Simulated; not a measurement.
# Pt: the cost of one run

Method: DFT r2SCAN, scalar-relativistic, plane waves, PAW.

1 further run of the same task is left out (set aside as unsound or not needed).

## (1) The starting structure

Symmetry: Fm-3m, No. 225, cubic system. The conventional cell has a = 4.124 Å, b = 4.124 Å, c = 4.124 Å, α = 90.00°, β = 90.00°, γ = 90.00°. Au (site symmetry m-3m) is surrounded by 12 Au at 2.92 Å.

Structure file:

```cif
data_structure
_symmetry_space_group_name_H-M 'P 1'
_symmetry_Int_Tables_number 1
_cell_length_a 2.9164
_cell_length_b 2.9164
_cell_length_c 2.9164
_cell_angle_alpha 60.000
_cell_angle_beta 60.000
_cell_angle_gamma 60.000
_cell_volume 17.54
loop_
_atom_site_label
_atom_site_type_symbol
_atom_site_fract_x
_atom_site_fract_y
_atom_site_fract_z
_atom_site_occupancy
Au1 Au 0.00000 0.00000 0.00000 1
```

It goes back to an entry of the Materials Project.

This cell was relaxed beforehand with the same method: volume 17.54 Å³/atom, gap on the mesh none (metal).

(A quick probe on a coarse mesh, which set the mesh and smearing, is not shown.)

## (3) Rough relaxation on the coarse mesh (Pt, the other end member)

File input.yaml:

```yaml
crystal:
  lattice:
    - [0.0, 2.0621898467, 2.0621898467]
    - [2.0621898467, 0.0, 2.0621898467]
    - [2.0621898467, 2.0621898467, 0.0]
  atoms:
    - { symbol: Pt, position: [0.0, 0.0, 0.0] }
basis:
  ecutwfc: 500
kpoints:
  mp_grid: { grid: [8, 8, 8] }
hamiltonian:
  xc: r2scan
scf:
  occupations: { method: gaussian, width: 0.1 }
output:
  forces: true
  stress: true
  eigenvalues: true
relax:
  adjacent_minimum: "off"
  f_tol: 0.05
  max_steps: 60
  cell: { stress_tol: 0.5 }
```

On the command line:

```
dft run input.yaml --threads 1 --pin off --max-ram 2560MiB --backend cpu --events-out ev --progress --plain --runs-dir out
```

What time and memory should one allow on 1 thread of Arm Neoverse V2, shared host?

About 6.8 s, with a peak of 0.32 GiB.
